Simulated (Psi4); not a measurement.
# r2SCAN/def2-SVP (density fitting with def2-universal-jkfit, sweep point 3) run of GeF2 (SMILES [F][Ge][F])

What is the vertical electron affinity of GeF2 at r2SCAN/def2-SVP (density fitting with def2-universal-jkfit, sweep point 3)? The job is set up through a Python script.

The calculation is run with Psi4 1.11.

2 further runs of the same task are left out: 2 for a known fault of the program.

**What is known from experiment.**

Gas-phase and matrix data for the germanium difluoride molecule, GeF₂

All values here are compiled in reference works and describe the single GeF₂ molecule, not the solid difluoride. The structure is the best established part. Microwave spectroscopy of the gas gives an equilibrium Ge–F bond length of 1.7321 Å [3] and an equilibrium F–Ge–F angle of 97.17° [3] or 97.15° [4]. Being equilibrium parameters, they can be set directly beside a computed energy minimum. The electric dipole moment of the gas-phase molecule is 2.61 D [2].

The electronic origin T₀₀ of the lowest-lying ³B₁ state, measured from the ¹A₁ ground state by electronic spectroscopy of the gas, is 30582.7 cm⁻¹ [5]. It connects the vibrational ground levels of the two states and is neither a vertical excitation energy nor a difference between potential minima.

For the molecule held in a matrix, two sets of stretching wavenumbers are compiled. One places the symmetric stretch ν₁ at 692 cm⁻¹ and the antisymmetric stretch ν₃ at 663 cm⁻¹ [6]; the other has 685 and 655 cm⁻¹ [7]. The sets differ by 7 to 8 cm⁻¹, but in both the symmetric stretch is the higher of the two. The bend ν₂ is given as 263 cm⁻¹ [7], a value that may come from gas-phase work rather than from a matrix. Anharmonicity lowers the observed stretching fundamentals by roughly 1% relative to computed harmonic wavenumbers.

The enthalpy of formation of the gas from the elements at 298 K is −574 ± 20 kJ/mol [1]. An uncertainty of that size, about 0.2 eV per molecule, allows only a coarse check on computed energies.

Sources

[1] a printed reference work, on enthalpies of formation of free radicals
[2] a printed reference work, on electric dipole moments of small molecules
[3] a printed reference work, on gas-phase molecular structures, bond lengths and angles
[4] a printed reference work, on gas-phase structures of small inorganic molecules
[5] a printed reference work, on spectroscopy of triatomic heavy carbene analogs
[6] a printed reference work, on vibrational frequencies of triatomic metal halide molecules
[7] a printed reference work, on vibrational frequencies of triatomic metal halides

The runs below aren't set against these values.

**1. The molecule**

The species is GeF2 (3 atoms), meant as a singlet with charge 0. As SMILES, `[F][Ge][F]`. Geometry: relaxed at PBE0-D4/def2-TZVP.

Bond lengths: F1–Ge2 1.745 Å, Ge2–F3 1.745 Å. Angles: F1–Ge2–F3 97.2°.

**2. The energy at r2SCAN/def2-SVP (density fitting with def2-universal-jkfit, sweep point 3)**

Contents of calc.py:

```python
import psi4

psi4.set_memory('1600 MB')
psi4.set_num_threads(1)
psi4.set_output_file('run.log', False)

m = psi4.geometry("""
0 1
F     -0.675900    -1.101800    -0.497500
Ge     0.637500    -0.295200     0.320200
F      0.027600     1.332100     0.164100
symmetry c1
""")

psi4.set_options({
    'reference': 'rks',
    'puream': True,
    'scf_type': 'df',
    'dft_radial_points': 99,
    'dft_spherical_points': 590,
    'df_basis_scf': 'def2-universal-jkfit',
})

energy_value = psi4.energy("r2scan/def2-SVP", molecule=m)
print(f'r2scan/def2-SVP energy: {energy_value:.10f} Eh')
```

Run with:

```sh
$ python calc.py
```

run.log, shortened:

```text
[...]
  Running in c1 symmetry.
[...]
  Nuclear repulsion =  191.062717603408373
[...]
  Multiplicity = 1
[...]
  Nalpha       = 25
  Nbeta        = 25
[...]
    Number of basis functions: 60
[...]
   @DF-RKS iter   1: -2275.11933499848328   -2.42712e+00   3.86532e-02 DIIS/ADIIS
[...]
   @DF-RKS iter   8: -2276.25137579239117   -2.39847e-08   4.99542e-07 DIIS
[...]
    Orbital Energies [Eh]
    ---------------------
    Doubly Occupied:
       1A   -398.162380     2A    -49.625972     3A    -44.128864
       4A    -44.127051     5A    -44.126242     6A    -24.473390
       7A    -24.473319     8A     -6.211289     9A     -4.368934
      10A     -4.363945    11A     -4.360038    12A     -1.193037
      13A     -1.187360    14A     -1.177314    15A     -1.174316
      16A     -1.170443    17A     -1.093114    18A     -1.062661
      19A     -0.507713    20A     -0.412411    21A     -0.385246
      22A     -0.383017    23A     -0.358752    24A     -0.345078
      25A     -0.287857
[...]
  @DF-RKS Final Energy: -2276.25137579239117
   => Energetics <=
    Nuclear Repulsion Energy =            191.0627176034083732
    One-Electron Energy =               -3554.0157180489195525
    Two-Electron Energy =                1186.6387893097346478
    DFT Exchange-Correlation Energy =     -99.9371646566144847
    Empirical Dispersion Energy =           0.0000000000000000
    VV10 Nonlocal Energy =                  0.0000000000000000
    Total Energy =                      -2276.2513757923911726
[...]
 Multipole Moments:
 ------------------------------------------------------------------------------------
     Multipole            Electronic (a.u.)      Nuclear  (a.u.)        Total (a.u.)
 ------------------------------------------------------------------------------------
 L = 1.  Multiply by 2.5417464519 to convert [e a0] to [Debye]
 Dipole X            :          2.8839450           -2.0857990            0.7981460
 Dipole Y            :         -1.1038826            0.7983941           -0.3054885
 Dipole Z            :         -0.0000000            0.0000000           -0.0000000
 Magnitude           :                                                    0.8546111
[...]
```

The script printed:

```text
r2scan/def2-SVP energy: -2276.2513757924 Eh
```

Run time: 7.5 s. Hardware: 1 thread of Intel Xeon Platinum 8375C at 2.90GHz (Ice Lake), shared host; peak memory 0.81 GiB.

**3. The doublet anion**

Contents of run.py:

```python
import psi4

psi4.set_memory(1600000000)
psi4.set_num_threads(1)
psi4.core.set_output_file('f2ge.out', False)

molecule = psi4.geometry("""
-1 2
F     -0.675900    -1.101800    -0.497500
Ge     0.637500    -0.295200     0.320200
F      0.027600     1.332100     0.164100
symmetry c1
""")

psi4.set_options({
    'basis': 'def2-SVP',
    'reference': 'uks',
    'puream': True,
    'scf_type': 'df',
    'dft_radial_points': 99,
    'dft_spherical_points': 590,
    'df_basis_scf': 'def2-universal-jkfit',
    'maxiter': 150,
})

energy_value, wavefunction = psi4.energy("r2scan", molecule=molecule, return_wfn=True)
print(f'total energy {energy_value:.8f} hartree = {energy_value * 27.211386:.5f} eV')
```

Run with:

```sh
$ python run.py
```

f2ge.out, shortened:

```text
[...]
  Running in c1 symmetry.
[...]
  Nuclear repulsion =  191.062717603408373
[...]
  Multiplicity = 2
[...]
  Nalpha       = 26
  Nbeta        = 25
[...]
    Number of basis functions: 60
[...]
   @DF-UKS iter   1: -2274.90364627199915   -2.21144e+00   3.99154e-02 ADIIS/DIIS
[...]
   @DF-UKS iter   9: -2276.25596903606493   -1.18434e-08   4.43568e-07 DIIS
[...]
   @S^2 Observed:                7.556418185E-01
[...]
    Orbital Energies [Eh]
    ---------------------
    Alpha Occupied:
       1A   -397.855634     2A    -49.319386     3A    -43.821473
       4A    -43.821268     5A    -43.820505     6A    -24.210356
       7A    -24.210297     8A     -5.905087     9A     -4.060704
      10A     -4.057027    11A     -4.056774    12A     -0.901142
      13A     -0.886956    14A     -0.869927    15A     -0.868975
      16A     -0.867072    17A     -0.827732    18A     -0.798099
      19A     -0.248585    20A     -0.158519    21A     -0.135246
      22A     -0.131466    23A     -0.107750    24A     -0.095792
      25A     -0.030616    26A      0.112600
    Alpha Virtual:
[...]
  @DF-UKS Final Energy: -2276.25596903606493
   => Energetics <=
    Nuclear Repulsion Energy =            191.0627176034083732
    One-Electron Energy =               -3568.2151667873645238
    Two-Electron Energy =                1201.1430698623539683
    DFT Exchange-Correlation Energy =    -100.2465897144627434
    Empirical Dispersion Energy =           0.0000000000000000
    VV10 Nonlocal Energy =                  0.0000000000000000
    Total Energy =                      -2276.2559690360649256
[...]
 Multipole Moments:
 ------------------------------------------------------------------------------------
     Multipole            Electronic (a.u.)      Nuclear  (a.u.)        Total (a.u.)
 ------------------------------------------------------------------------------------
 L = 1.  Multiply by 2.5417464519 to convert [e a0] to [Debye]
 Dipole X            :          2.2243023           -2.0857990            0.1385033
 Dipole Y            :         -0.8515811            0.7983941           -0.0531870
 Dipole Z            :         -0.0000000            0.0000000           -0.0000000
 Magnitude           :                                                    0.1483645
[...]
```

Standard output:

```text
total energy -2276.25596904 hartree = -61940.07981 eV
```

It took 11 s on 1 thread of Intel Xeon Platinum 8375C at 2.90GHz (Ice Lake), shared host; peak memory 0.81 GiB.

**4. Summary of results**

At r2SCAN/def2-SVP (density fitting with def2-universal-jkfit, sweep point 3):

| quantity | value |
| --- | --- |
| singlet GeF2: total energy | -2276.25138 Eh |
| singlet GeF2: dipole moment | 2.17 D |
| singlet GeF2: HOMO energy | -7.83 eV |
| singlet GeF2: LUMO energy | -3.17 eV |
| singlet GeF2: HOMO–LUMO gap | 4.66 eV |
| doublet anion: total energy | -2276.25597 Eh |
| doublet anion: HOMO energy (highest over α and β) | 3.06 eV |
| doublet anion: LUMO energy (lowest over α and β) | 4.88 eV |
| doublet anion: ⟨S²⟩ | 0.756 |
| vertical electron affinity (to the doublet anion) | 0.125 eV |

**Reading.** At fixed nuclei the extra electron is bound by 0.12 eV (2.9 kcal/mol). The basis has no diffuse functions, so the error can be as large as this value. The HOMO (doublet anion) lies at positive energy, 3.06 eV, as semi-local functionals often give for anions; only total energies tell whether the electron is bound.
